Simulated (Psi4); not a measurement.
# PH (SMILES [PH]) at UMN15/def2-SVP (sweep point 6), part 2 of 2

Psi4 1.11. Earlier steps stand in the parts before.

**3. The doublet anion at the same level**

File job.in:

```
memory 1.6 GB

molecule m {
  -1 2
  P      0.00000000     0.00000000     0.00000000
  H      0.00000000     0.00000000     2.64385913
  units bohr
  symmetry c1
}

set basis def2-SVP
set reference uks
set puream true
set scf_type pk
set dft_radial_points 99
set dft_spherical_points 590
set maxiter 150

result, w = energy('mn15', return_wfn=True)
print_variables()
```

The run is started by

```
$ psi4 -n 1 job.in job.out
```

job.out:

```text
Psi4 1.11 release

   => Loading Basis Set <=

    Name: DEF2-SVP
    Role: ORBITAL
    Keyword: BASIS

         ---------------------------------------------------------
                                   SCF
                              UKS Reference
                        1 Threads,   1525 MiB Core
         ---------------------------------------------------------

  ==> Geometry <==

    Molecular point group: c1
    Full point group: C_inf_v

    Geometry (in Bohr), charge = -1, multiplicity = 2:

       Center              X                  Y                   Z               Mass
    ------------   -----------------  -----------------  -----------------  -----------------
         P            0.000000000000     0.000000000000    -0.083315046572    30.973761998420
         H            0.000000000000     0.000000000000     2.560544083428     1.007825032230

  Running in c1 symmetry.

  Rotational constants: A = ************  B =      8.82345  C =      8.82345 [cm^-1]
  Rotational constants: A = ************  B = 264520.43248  C = 264520.43248 [MHz]
  Nuclear repulsion =    5.673524670733875

  Charge       = -1
  Multiplicity = 2
  Electrons    = 17
  Nalpha       = 9
  Nbeta        = 8

  ==> Algorithm <==

  SCF Algorithm Type is PK.
  DIIS enabled.
  MOM disabled.
  Fractional occupation disabled.
  Guess Type is SAD.
  Energy threshold   = 1.00e-06
  Density threshold  = 1.00e-06
  Integral threshold = 1.00e-12

  ==> Primary Basis <==

  Basis Set: DEF2-SVP
    Blend: DEF2-SVP
    Number of shells: 11
    Number of basis functions: 23
    Number of Cartesian functions: 24
    Spherical Harmonics?: true
    Max angular momentum: 2

  ==> DFT Potential <==

   => LibXC <=

    Version 7.1.2

   => Composite Functional: MN15 <=

   MN15 Hybrid Meta-GGA Exchange-Correlation Functional

    Deriv               =              1
    GGA                 =           TRUE
    Meta                =           TRUE

    Exchange Hybrid     =           TRUE
    MP2 Hybrid          =          FALSE

   => Exchange Functionals <=

    1.0000   XC_HYB_MGGA_X_MN15

   => Exact (HF) Exchange <=

    0.4400               HF

   => Correlation Functionals <=

    1.0000   XC_MGGA_C_MN15

   => LibXC Density Thresholds  <==

    XC_MGGA_C_MN15:  1.00E-15
    XC_HYB_MGGA_X_MN15:  1.00E-15

   => Molecular Quadrature <=

    Radial Scheme          =       TREUTLER
    Pruning Scheme         =           NONE
    Nuclear Scheme         =       TREUTLER

    Blocking Scheme        =         OCTREE
    BS radius alpha        =              1
    Pruning alpha          =              1
    Radial Points          =             99
    Spherical Points       =            590
    Total Points           =         109805
    Total Blocks           =            875
    Max Points             =            256
    Max Functions          =             23
    Weights Tolerance      =       1.00E-15

  ==> Integral Setup <==

  Using in-core PK algorithm.
   Calculation information:
      Number of atoms:                   2
      Number of AO shells:              11
      Number of primitives:             23
      Number of atomic orbitals:        24
      Number of basis functions:        23

      Integral cutoff                 1.00e-12
      Number of threads:                 1

  Performing in-core PK
  Using 76452 doubles for integral storage.
  We computed 2211 shell quartets total.
  Whereas there are 2211 unique shell quartets.

  ==> DiskJK: Disk-Based J/K Matrices <==

    J tasked:                  Yes
    K tasked:                  Yes
    wK tasked:                  No
    Memory [MiB]:              968
    Schwarz Cutoff:          1E-12

  Cached 100.0% of DFT collocation blocks in 0.172 [GiB].

  Minimum eigenvalue in the overlap matrix is 4.7338008032E-02.
  Reciprocal condition number of the overlap matrix is 1.5103004752E-02.
    Using symmetric orthogonalization.

  ==> Pre-Iterations <==

  SCF Guess: Superposition of Atomic Densities via on-the-fly atomic UHF (no occupation information).

   -------------------------
    Irrep   Nso     Nmo
   -------------------------
     A         23      23
   -------------------------
    Total      23      23
   -------------------------

  ==> Iterations <==

                        Total Energy        Delta E     RMS |[F,P]|

   @UKS iter SAD:  -341.23554917782923   -3.41236e+02   0.00000e+00
   @UKS iter   1:  -341.53657721691081   -3.01028e-01   1.39175e-02 DIIS/ADIIS
   @UKS iter   2:  -341.58646914940857   -4.98919e-02   9.07323e-03 DIIS/ADIIS
   @UKS iter   3:  -341.61440992542174   -2.79408e-02   4.01124e-04 DIIS/ADIIS
   @UKS iter   4:  -341.61448267175854   -7.27463e-05   1.35765e-04 DIIS/ADIIS
   @UKS iter   5:  -341.61449116425143   -8.49249e-06   2.39815e-05 DIIS
   @UKS iter   6:  -341.61449162141759   -4.57166e-07   3.79160e-06 DIIS
   @UKS iter   7:  -341.61449163677372   -1.53561e-08   5.29730e-07 DIIS
  Energy and wave function converged.

  ==> Post-Iterations <==

   Electrons on quadrature grid:
      Nalpha   =    9.0000000012 ; deviation = 1.198e-09
      Nbeta    =    8.0000000013 ; deviation = 1.348e-09
      Ntotal   =   17.0000000025 ; deviation = 2.546e-09

   @Spin Contamination Metric:   2.402460574E-03
   @S^2 Expected:                7.500000000E-01
   @S^2 Observed:                7.524024606E-01
   @S   Expected:                5.000000000E-01
   @S   Observed:                5.000000000E-01

    Orbital Energies [Eh]
    ---------------------

    Alpha Occupied:

       1A    -75.744026     2A     -6.035711     3A     -4.402036
       4A     -4.396721     5A     -4.385045     6A     -0.311129
       7A     -0.066648     8A      0.041674     9A      0.063988

    Alpha Virtual:

      10A      0.352697    11A      0.539104    12A      0.642761
      13A      0.801494    14A      0.840180    15A      0.866841
      16A      0.882999    17A      0.885359    18A      0.889171
      19A      0.944645    20A      1.194417    21A      1.826952
      22A      1.844343    23A      2.427237

    Beta Occupied:

       1A    -75.741107     2A     -6.034013     3A     -4.395873
       4A     -4.395579     5A     -4.384843     6A     -0.281855
       7A     -0.053136     8A      0.085051

    Beta Virtual:

       9A      0.214449    10A      0.360814    11A      0.560665
      12A      0.646988    13A      0.850815    14A      0.877066
      15A      0.898563    16A      0.905351    17A      0.928754
      18A      0.939808    19A      0.964505    20A      1.202392
      21A      1.822007    22A      1.831894    23A      2.393265

    Final Occupation by Irrep:
              A
    DOCC [     8 ]
    SOCC [     1 ]
    NA   [     9 ]
    NB   [     8 ]

  @UKS Final Energy:  -341.61449163677372

   => Energetics <=

    Nuclear Repulsion Energy =              5.6735246707338751
    One-Electron Energy =                -488.8276345038404429
    Two-Electron Energy =                 155.0088850112028922
    DFT Exchange-Correlation Energy =     -13.4692668148700285
    Empirical Dispersion Energy =           0.0000000000000000
    VV10 Nonlocal Energy =                  0.0000000000000000
    Total Energy =                       -341.6144916367737210

  UHF NO Occupations:
  HONO-2 :    7  A 1.9996118
  HONO-1 :    8  A 1.9991890
  HONO-0 :    9  A 1.0000000
  LUNO+0 :   10  A 0.0008110
  LUNO+1 :   11  A 0.0003882
  LUNO+2 :   12  A 0.0000015
  LUNO+3 :   13  A 0.0000004

Computation Completed

Properties will be evaluated at   0.000000,   0.000000,   0.000000 [a0]

Properties computed using the SCF density matrix

 Multipole Moments:

 ------------------------------------------------------------------------------------
     Multipole            Electronic (a.u.)      Nuclear  (a.u.)        Total (a.u.)
 ------------------------------------------------------------------------------------

 L = 1.  Multiply by 2.5417464519 to convert [e a0] to [Debye]
 Dipole X            :          0.0000000            0.0000000            0.0000000
 Dipole Y            :          0.0000000            0.0000000            0.0000000
 Dipole Z            :         -1.2352658            1.3108184            0.0755526
 Magnitude           :                                                    0.0755526

 ------------------------------------------------------------------------------------

	total time  =          2 seconds =       0.03 minutes

  Variable Map:
  ----------------------------------------------------------------------------
  "CURRENT ENERGY"              =>    -341.614491636774
  "CURRENT REFERENCE ENERGY"    =>    -341.614491636774
  "DD SOLVATION ENERGY"         =>       0.000000000000
  "DFT FUNCTIONAL TOTAL ENERGY" =>    -341.614491636774
  "DFT TOTAL ENERGY"            =>    -341.614491636774
  "DFT VV10 ENERGY"             =>       0.000000000000
  "DFT XC ENERGY"               =>     -13.469266814870
  "GRID ELECTRONS ALPHA"        =>       9.000000001198
  "GRID ELECTRONS BETA"         =>       8.000000001348
  "GRID ELECTRONS TOTAL"        =>      17.000000002546
  "NUCLEAR REPULSION ENERGY"    =>       5.673524670734
  "ONE-ELECTRON ENERGY"         =>    -488.827634503840
  "PCM POLARIZATION ENERGY"     =>       0.000000000000
  "PE ENERGY"                   =>       0.000000000000
  "SCF ITERATION ENERGY"        =>    -341.614491636774
  "SCF ITERATIONS"              =>       7.000000000000
  "SCF TOTAL ENERGY"            =>    -341.614491636774
  "TWO-ELECTRON ENERGY"         =>     155.008885011203
  "XC GRID RADIAL POINTS"       =>      99.000000000000
  "XC GRID SPHERICAL POINTS"    =>     590.000000000000
  "XC GRID TOTAL POINTS"        =>  109805.000000000000

  Array Variable Map:
  ----------------------------------------------------------------------------
  "CURRENT DIPOLE"              =>       0.000000000000 ... 0.075552627665 1 by 3
  "SCF DIPOLE"                  =>       0.000000000000 ... 0.075552627665 1 by 3
  "SCF TOTAL ENERGIES"          =>    -341.235549177829 ... -341.614491636774 1 by 8

    Psi4 run time: 0:00:02.68
```

Wall time 3.6 s (1 thread of Intel Xeon Platinum 8488C (Sapphire Rapids), shared host); peak memory 0.38 GiB.

**4. What came out**

What follows sums up all 2 parts.

Level: UMN15/def2-SVP (sweep point 6).

```
                                         quantity          value
                         triplet PH: total energy  -341.61609 Eh
                        triplet PH: dipole moment         0.64 D
   triplet PH: HOMO energy (highest over α and β)       -7.53 eV
    triplet PH: LUMO energy (lowest over α and β)       -1.88 eV
                                 triplet PH: ⟨S²⟩          2.008
                      doublet anion: total energy  -341.61449 Eh
doublet anion: HOMO energy (highest over α and β)        2.31 eV
 doublet anion: LUMO energy (lowest over α and β)        5.84 eV
                              doublet anion: ⟨S²⟩          0.752
vertical electron affinity (to the doublet anion)      -0.043 eV
```

What this shows: The anion lies 0.04 eV (1.0 kcal/mol) above the neutral: the electron isn't bound at this level, and such a value depends on the basis. Without diffuse functions anions come out too high. The HOMO (doublet anion) lies at positive energy, 2.31 eV; only total energies tell whether the electron is bound.
